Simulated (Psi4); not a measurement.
# BCl3 (boron trichloride) at B3LYP/def2-TZVP (sweep point 4)

What is the vertical singlet–triplet gap of BCl3 (boron trichloride) at B3LYP/def2-TZVP (sweep point 4)? 

The results are computed with Psi4 1.11.

4 further runs of the same task are left out: 4 set aside as unsound or not needed.

**Experimental background.**

Boron trichloride is a planar, trigonal molecule (D₃h) in which three equal B–Cl σ bonds are supplemented by π donation from chlorine into the otherwise empty boron p orbital.

The bond length from gas electron diffraction is 1.742 Å [6]. An older compiled value, 1.72 ± 0.01 Å [5], is short against the modern distance of about 1.74 Å, and the diffraction value is to be preferred. Being averaged over vibration, the latter exceeds the equilibrium distance by some thousandths of an ångström, which matters at the precision quoted.

The π system and the chlorine lone pairs appear in compiled ultraviolet photoelectron data for the gas. The first ionisation, from the in-plane lone-pair orbital 1a₂′, has an adiabatic energy of 11.64 ± 0.02 eV and a vertical energy of 11.73 ± 0.01 eV [4]. For the band assigned to 1e″, the out-of-plane lone pairs, the corresponding energies are 12.19 ± 0.04 and 12.39 ± 0.02 eV [4]; this assignment is disputed, and another study gives the band to the in-plane orbital 3e′. The π-bonding orbital 1a₂″ follows at 14.22 ± 0.02 eV adiabatic and 14.42 ± 0.01 eV vertical [4]. The vertical energies are the ones to set beside a calculation that keeps the cation at the neutral geometry; the adiabatic ones call for a relaxed cation.

The strength of the bonds is reflected in the enthalpy of formation of the gas from the elements, compiled as −96.5 kcal/mol at 298 K [1, 2]. The value of −403.76 kJ/mol in another reference work [3] is the same figure in other units, so the three entries are best counted as one.

Sources

[1] a printed reference work, on thermochemical data for barium, beryllium, bismuth, boron compounds
[2] a printed reference work, on standard thermodynamic properties of inorganic and organic compounds
[3] a printed reference work, on standard thermodynamic data of inorganic and organic substances
[4] a printed reference work, on ultraviolet photoelectron ionization energies of small molecules
[5] a printed reference work, on bond lengths and angles of inorganic molecules
[6] a printed reference work, on gas-phase structures of small inorganic molecules

The runs below aren't set against these values.

### Step 1. The system as given

The species is BCl3 (4 atoms), meant as a singlet with charge 0. As SMILES, `ClB(Cl)Cl`. The shape is that of a GFN2-xTB optimisation.

Bond lengths: B1–Cl2 1.722 Å, B1–Cl3 1.723 Å, B1–Cl4 1.724 Å. Angles: Cl2–B1–Cl3 120.0°, Cl2–B1–Cl4 120.0°, Cl3–B1–Cl4 120.0°.

### Step 2. The energy at B3LYP/def2-TZVP (sweep point 4)

The input, input.inp:

```
memory 1.6 GB

molecule {
  0 1
  B      0.000530     0.000400     0.004030
  Cl     1.722160    -0.027500     0.011870
  Cl    -0.837250     1.505610    -0.018540
  Cl    -0.885440    -1.478510     0.002640
  symmetry c1
}

set globals {
  puream true
  scf_type pk
  dft_radial_points 50
  dft_spherical_points 194
}

energy('b3lyp/def2-TZVP')
print_variables()
```

Started as:

```sh
psi4 input.inp input.out -n 1
```

input.out:

```text
[...]
  Running in c1 symmetry.
[...]
  Nuclear repulsion =  232.068676989029029
[...]
  Multiplicity = 1
[...]
  Nalpha       = 28
  Nbeta        = 28
[...]
    Number of basis functions: 142
[...]
   @RKS iter   1: -1405.57386476612101    7.00992e-02   3.79139e-03 ADIIS/DIIS
[...]
   @RKS iter   7: -1405.66531396664209   -4.76136e-08   3.84724e-07 DIIS
[...]
    Orbital Energies [Eh]
    ---------------------
    Doubly Occupied:
       1A   -101.546125     2A   -101.546018     3A   -101.545888
       4A     -9.480674     5A     -9.480553     6A     -9.480390
       7A     -7.239736     8A     -7.239635     9A     -7.239450
      10A     -7.235518    11A     -7.235390    12A     -7.235237
      13A     -7.233570    14A     -7.233440    15A     -7.233297
      16A     -6.889010    17A     -0.903092    18A     -0.852206
      19A     -0.851908    20A     -0.534568    21A     -0.463775
      22A     -0.463655    23A     -0.418136    24A     -0.356820
      25A     -0.356780    26A     -0.351518    27A     -0.351335
      28A     -0.322008
[...]
  @RKS Final Energy: -1405.66531396664209
   => Energetics <=
    Nuclear Repulsion Energy =            232.0686769890290293
    One-Electron Energy =               -2401.9013112649299728
    Two-Electron Energy =                 835.8036521103138057
    DFT Exchange-Correlation Energy =     -71.6363318010550501
    Empirical Dispersion Energy =           0.0000000000000000
    VV10 Nonlocal Energy =                  0.0000000000000000
    Total Energy =                      -1405.6653139666423158
[...]
 Multipole Moments:
 ------------------------------------------------------------------------------------
     Multipole            Electronic (a.u.)      Nuclear  (a.u.)        Total (a.u.)
 ------------------------------------------------------------------------------------
 L = 1.  Multiply by 2.5417464519 to convert [e a0] to [Debye]
 Dipole X            :          0.0036354           -0.0004256            0.0032098
 Dipole Y            :          0.0023726           -0.0003212            0.0020514
 Dipole Z            :          0.0054496           -0.0032361            0.0022136
 Magnitude           :                                                    0.0044058
[...]
```

Run time: 8.7 s. Hardware: 1 thread of Intel Xeon 6975P-C (Granite Rapids), shared host; peak memory 1 GiB.

### Step 3. The triplet, same level

The input, calc.dat:

```
memory 1600 MB

molecule {
  0 3
  B      0.000530     0.000400     0.004030
  Cl     1.722160    -0.027500     0.011870
  Cl    -0.837250     1.505610    -0.018540
  Cl    -0.885440    -1.478510     0.002640
  units angstrom
  symmetry c1
}

set globals {
  basis                def2-TZVP
  reference            uks
  puream               true
  scf_type             pk
  dft_radial_points    50
  dft_spherical_points 194
  maxiter              150
}

e = energy('b3lyp')
```

Started as:

```sh
psi4 calc.dat calc.out -n 1
```

calc.out:

```text
[...]
  Running in c1 symmetry.
[...]
  Nuclear repulsion =  232.068676989029029
[...]
  Multiplicity = 3
[...]
  Nalpha       = 29
  Nbeta        = 27
[...]
    Number of basis functions: 142
[...]
   @UKS iter   1: -1405.32038030830813    3.23584e-01   4.19628e-03 DIIS/ADIIS
[...]
   @UKS iter   9: -1405.46397783323141   -1.55019e-08   7.61449e-07 DIIS
[...]
   @S^2 Observed:                2.007379494E+00
[...]
    Orbital Energies [Eh]
    ---------------------
    Alpha Occupied:
       1A   -101.568392     2A   -101.568357     3A   -101.568268
       4A     -9.500021     5A     -9.500005     6A     -9.499934
       7A     -7.260733     8A     -7.260687     9A     -7.260614
      10A     -7.256797    11A     -7.256780    12A     -7.256710
      13A     -7.252444    14A     -7.252423    15A     -7.252360
      16A     -6.799664    17A     -0.910819    18A     -0.865592
      19A     -0.865505    20A     -0.537000    21A     -0.466287
      22A     -0.466268    23A     -0.423093    24A     -0.380559
      25A     -0.380431    26A     -0.362090    27A     -0.362075
      28A     -0.355149    29A     -0.122522
    Alpha Virtual:
[...]
  @UKS Final Energy: -1405.46397783323141
   => Energetics <=
    Nuclear Repulsion Energy =            232.0686769890290293
    One-Electron Energy =               -2401.3209509792650351
    Two-Electron Energy =                 835.4035463604067218
    DFT Exchange-Correlation Energy =     -71.6152502034018994
    Empirical Dispersion Energy =           0.0000000000000000
    VV10 Nonlocal Energy =                  0.0000000000000000
    Total Energy =                      -1405.4639778332311835
[...]
 Multipole Moments:
 ------------------------------------------------------------------------------------
     Multipole            Electronic (a.u.)      Nuclear  (a.u.)        Total (a.u.)
 ------------------------------------------------------------------------------------
 L = 1.  Multiply by 2.5417464519 to convert [e a0] to [Debye]
 Dipole X            :          0.0006579           -0.0004256            0.0002324
 Dipole Y            :         -0.0002843           -0.0003212           -0.0006055
 Dipole Z            :         -0.0021874           -0.0032361           -0.0054235
 Magnitude           :                                                    0.0054622
[...]
```

Run time: 11 s. Hardware: 1 thread of Intel Xeon 6975P-C (Granite Rapids), shared host; peak memory 1 GiB.

### Step 4. Summary of results

Level: B3LYP/def2-TZVP (sweep point 4).

```
                                        quantity           value
                           singlet: total energy  -1405.66531 Eh
                          singlet: dipole moment          0.01 D
                            singlet: HOMO energy        -8.76 eV
                            singlet: LUMO energy        -1.78 eV
                          singlet: HOMO–LUMO gap         6.98 eV
                           triplet: total energy  -1405.46398 Eh
                          triplet: dipole moment          0.01 D
     triplet: HOMO energy (highest over α and β)        -3.33 eV
                                   triplet: ⟨S²⟩           2.007
vertical energy of the triplet above the singlet        5.479 eV
```

**Reading.** At this shape the triplet lies 5.48 eV (529 kJ/mol) above the singlet.
